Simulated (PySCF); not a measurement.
# LiI (SMILES [Li][I]): B2PLYP/def2-TZVPPD (core potential)

What is the energy change on altering one bond length of LiI at B2PLYP/def2-TZVPPD (core potential)? 

The results are computed with PySCF 2.14.0.

2 further runs of the same task are left out: 2 set aside as unsound or not needed. Runs told in other sessions of the task aren't counted.

**What is known from experiment.**

Lithium iodide, free LiI molecule

The values below are compiled reference values for the diatomic molecule in the gas phase, not for the rock-salt solid. In the $X\,^1\Sigma^+$ ground state the equilibrium bond length from molecular spectroscopy is $2.392$ Å [2], given elsewhere as $2.39$ Å [3]. The rotational constant $B_e$ is $0.4432\ \mathrm{cm^{-1}}$ [2], which matches this bond length for $^{7}\mathrm{Li}^{127}\mathrm{I}$.

The harmonic wavenumber $\omega_e$ is $498.2\ \mathrm{cm^{-1}}$ [2], and the stretching wavenumber of $498\ \mathrm{cm^{-1}}$ tabulated elsewhere [1] is the same harmonic constant, not the observed fundamental. A calculated harmonic value compares directly with $\omega_e$; anharmonicity puts the observed fundamental lower, by roughly $7\ \mathrm{cm^{-1}}$.

For the electric dipole moment, the tabulated values are $7.39$ D [3], $7.428$ D [4] and $7.43$ D [5], a spread of about $0.04$ D. The lowest appears to be the dipole moment at the equilibrium bond length, whereas the other two correspond to the vibrational ground state, so the difference is largely one of definition.

The bond dissociation energy is $347\ \mathrm{kJ\,mol^{-1}}$ [6]. Spin-orbit coupling matters here, because it lowers the ground level of the free iodine atom much more than it lowers the closed-shell molecule. A calculation that omits it therefore overestimates the dissociation energy, by roughly $30\ \mathrm{kJ\,mol^{-1}}$. Zero-point vibration makes the dissociation energy at absolute zero smaller than the static well depth by a further $3\ \mathrm{kJ\,mol^{-1}}$ or so.

The nuclear quadrupole coupling constant $eqQ$ of $^{127}\mathrm{I}$ is tabulated as $-198.2$ MHz [8], and its magnitude as $198.15$ MHz [7]. Both are old values, and later measurements give a slightly smaller magnitude, by roughly 2 %, so these values should not be used to judge a calculated electric field gradient more closely than that.

Sources

[1] a printed reference work, on vibrational frequencies versus valence and coordination number
[2] a printed reference work, on spectroscopic constants of diatomic molecules
[3] a printed reference work, on thermodynamic properties and molecular dipole moments tables
[4] a printed reference work, on electric dipole moments of small molecules
[5] a printed reference work, on bond lengths and dipole moments of small molecules
[6] a printed reference work, on melting points, boiling points and bond dissociation energies
[7] a printed reference work, on nuclear quadrupole coupling in diatomic halides
[8] a printed reference work, on nuclear quadrupole coupling constants in molecules

The runs below aren't set against these values.

**1. The system as given**

The species is LiI (2 atoms), meant as a singlet with charge 0. As SMILES, `[Li][I]`. Geometry: the measured bond length.

Bond lengths: Li1–I2 2.392 Å.

**2. A single-point energy at B2PLYP/def2-TZVPPD (core potential)**

Input file input.xyz:

```xyz
2
ILi
Li     0.000000     0.000000     0.000000
I      0.000000     0.000000     2.391924
```

Input file calc.py:

```python
from pyscf import gto, dft, mp

mol = gto.Mole()
mol.atom = 'input.xyz'
mol.ecp = {'I': 'def2-svp'}
mol.verbose = 4
mol.max_memory = 1860
mol.basis = 'def2-tzvppd'
mol.build()

ks = dft.RKS(mol)
ks.xc = '0.53*HF + 0.47*B88, 0.73*LYP'
ks.grids.level = 5
ks.conv_tol = 1e-10
ks.kernel()
if not ks.converged:
    ks = ks.newton().run(ks.mo_coeff, ks.mo_occ)

pt = mp.MP2(ks, frozen=4).run()
e_final = ks.e_tot + 0.27 * pt.e_corr
print('PT2 part  %.8f' % (0.27 * pt.e_corr))
print('E(%s) = %.9f' % ('B2PLYP', e_final))
```

The run is started by

```console
OMP_NUM_THREADS=1 python calc.py
```

The program printed:

```text
PySCF version 2.14.0

[INPUT] num. atoms = 2
[INPUT] num. electrons = 28
[INPUT] charge = 0
[INPUT] spin (= nelec alpha-beta = 2S) = 0
[INPUT] symmetry False subgroup None
[INPUT] Mole.unit = angstrom
[INPUT] Symbol           X                Y                Z      unit          X                Y                Z       unit  Magmom
[INPUT]  1 Li     0.000000000000   0.000000000000   0.000000000000 AA    0.000000000000   0.000000000000   0.000000000000 Bohr   0.0
[INPUT]  2 I      0.000000000000   0.000000000000   2.391924000000 AA    0.000000000000   0.000000000000   4.520081270774 Bohr   0.0

nuclear repulsion = 16.5926220143282
number of shells = 29
number of NR pGTOs = 132
number of NR cGTOs = 81
basis = def2-tzvppd
ecp = {'I': 'def2-svp'}

[... 57 lines left out ...]
converged SCF energy = -304.964904998969
[... 1 line left out ...]
******** <class 'pyscf.mp.mp2.RMP2'> ********
nocc = 10, nmo = 77
frozen orbitals 4
E(RMP2) = -305.577968694097  E_corr = -0.613063695128819
E(SCS-RMP2) = -305.516334582646  E_corr = -0.551429583677154
E_corr(same-spin) = -0.212592519781648
E_corr(oppo-spin) = -0.400471175347171
PT2 part  -0.16552720
E(B2PLYP) = -305.130432197
```

Wall time 6.3 s (1 thread of Arm Neoverse V1, shared host); peak memory 0.37 GiB.

**3. The distorted shape, same level**

Input file calc.py:

```python
from pyscf import gto, dft, mp

mol = gto.M(
    atom='''
Li     0.000000     0.000000    -3.616135
I      0.000000     0.000000     4.520081
''',
    unit='bohr',
    verbose=3,
    max_memory=1860,
    ecp={'I': 'def2-svp'},
    basis='def2-tzvppd',
    charge=0,
    spin=0,
)

mf = dft.RKS(mol)
mf.xc = '0.53*HF + 0.47*B88, 0.73*LYP'
mf.grids.level = 5
mf.conv_tol = 1e-10
mf.kernel()
if not mf.converged:
    mf = mf.newton().run(mf.mo_coeff, mf.mo_occ)

pt = mp.MP2(mf, frozen=4).run()
energy = mf.e_tot + 0.27 * pt.e_corr
print('PT2 part  %.8f' % (0.27 * pt.e_corr))
print('E = %.10f Eh' % energy)
```

The run is started by

```console
OMP_NUM_THREADS=1 python calc.py
```

The program printed:

```text
converged SCF energy = -304.883477731753
E(RMP2) = -305.498643654422  E_corr = -0.615165922668467
E(SCS-RMP2) = -305.437990710074  E_corr = -0.554512978321078
PT2 part  -0.16609480
E = -305.0495725309 Eh
```

Wall time 6.6 s (1 thread of Arm Neoverse V1, shared host); peak memory 0.37 GiB.

**4. What came out**

Level: B2PLYP/def2-TZVPPD (core potential), 4 core orbitals frozen.

| quantity | value |
| --- | --- |
| first shape: total energy | -305.13043 Eh |
| first shape: dipole moment (SCF part) | 7.40 D |
| first shape: HOMO energy (SCF part's orbitals) | -7.19 eV |
| first shape: LUMO energy (SCF part's orbitals) | -1.16 eV |
| first shape: HOMO–LUMO gap (SCF part's orbitals) | 6.03 eV |
| distorted shape: total energy | -305.04957 Eh |
| distorted shape: dipole moment (SCF part) | 16.04 D |
| distorted shape: HOMO energy (SCF part's orbitals) | -5.70 eV |
| distorted shape: LUMO energy (SCF part's orbitals) | -2.86 eV |
| distorted shape: HOMO–LUMO gap (SCF part's orbitals) | 2.85 eV |
| energy change with the Li1–I2 bond stretched from 2.392 to 4.306 Å | 2.200 eV |

What this shows: With the Li1–I2 bond stretched from 2.392 to 4.306 Å the energy rises by 2.20 eV (51 kcal/mol). The first shape isn't relaxed at this level, so the change isn't measured from a minimum.
